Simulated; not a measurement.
**AgCl at fixed geometry**

Aim: for AgCl, a known structure type filled with other elements, at an estimated volume, find its forces and stress, its levels, and how its atoms share the electrons. The atoms and the cell stay fixed.

All numbers below are computed with an electronic-structure code (DFT, r2SCAN, no spin polarisation, plane waves, PAW).

## Step 1: Geometry

It takes space group Fm-3m (No. 225, cubic). The conventional cell has a = 5.686 Å, b = 5.686 Å, c = 5.686 Å, α = 90.00°, β = 90.00°, γ = 90.00°. Ag (site symmetry m-3m) is surrounded by 6 Cl at 2.84 Å. Around Cl (site symmetry m-3m) lie 6 Ag at 2.84 Å.

As a file:

```
Ag Cl
1.0
     0.00000    2.84315    2.84315
     2.84315    0.00000    2.84315
     2.84315    2.84315    0.00000
Ag Cl
1 1
Direct
  0.00000 0.00000 0.00000
  0.50000 0.50000 0.50000
```

It is a restart: the density comes from an earlier run on this cell.

## Step 2: The run

input.yaml

```yaml
crystal:
  lattice:
    - [0.0, 2.843147, 2.843147]
    - [2.843147, 0.0, 2.843147]
    - [2.843147, 2.843147, 0.0]
  atoms:
    - { symbol: Ag, position: [0.0, 0.0, 0.0] }
    - { symbol: Cl, position: [0.5, 0.5, 0.5] }
  symmetry: { tolerance: 0.0003 }
kpoints:
  mp_grid: { grid: [8, 8, 8], shift: [0, 0, 0] }
  band_path:
    path:
      - [0.0, 0.0, 0.0]
      - [0.5, 0.0, 0.5]
      - [0.625, 0.25, 0.625]
      - [0.375, 0.375, 0.75]
      - [0.0, 0.0, 0.0]
      - [0.5, 0.5, 0.5]
      - [0.5, 0.25, 0.75]
      - [0.5, 0.0, 0.5]
    npoints: 8
magnetization:
  spin_polarized: false
scf:
  occupations: { method: gaussian, width: 0.017 }
  lower_state_search: "off"
  max_iter: 200
hamiltonian:
  pseudopotentials: { kind: paw }
  xc: r2scan
basis:
  ecutwfc: 500
  fft_grid_basis: typed
output:
  forces: true
  stress: true
  eigenvalues: true
  bader: true
  populations: true
  elf: true
  write_potential: true
  volumetric_format: npy
  dos:
    e_range: [-12, 8]
    de: 0.05
    projected: { site_lists: { Ag: [Ag], Cl: [Cl] } }
checkpoint:
  read: saved_state
```

Before running it: what results should come out? Wanted: largest force; pressure; gap; least direct gap; Bader charges.

As calculated:

| quantity | value |
| --- | --- |
| largest force | 0.000 eV/Å |
| pressure | -3.1 GPa |
| formation energy (elements from separate runs) | -0.62 eV/atom |
| gap (mesh and path) | 1.49 eV, indirect |
| least direct gap | 3.33 eV |
| Bader charges | Ag +0.63, Cl -0.63 e |

It is gapped: 1.49 eV, with the least direct gap at 3.33 eV; within 0.7 eV of the edges the states project mainly on Ag d (54 %) and Cl p (44 %) below and Ag s (75 %) and Cl s (15 %) above. A semilocal functional usually gives too small a gap. The pressure of -3.1 GPa says the cell is too large. Set against separate runs on the elements (Ag fcc, Cl2 molecule), it forms at -0.62 eV per atom, so it holds against falling apart into elements. By Bader's partition Ag gives up most (+0.63 e) and Cl takes most (-0.63 e).

Against the measured gap of AgCl, 3.249 eV (indirect; a printed reference work, data compilation), the calculated 1.49 eV is off by -54.2 %. So large a miss can be the level of theory's own, or it may mean another phase, state or a wrong row. The calculation is for zero temperature, without spin-orbit coupling, at a pressure of -3.1 GPa, and reads a Kohn-Sham gap on the points sampled.

**Sources of the measured values.**

From a printed reference work, data compilation, for a bulk crystal of AgCl: band gap 3.249 eV (indirect).

Time and hardware: the run behind this (2 atoms in its input) needed 7.5 s of wall time on one thread (processor not recorded). The program was a development build.
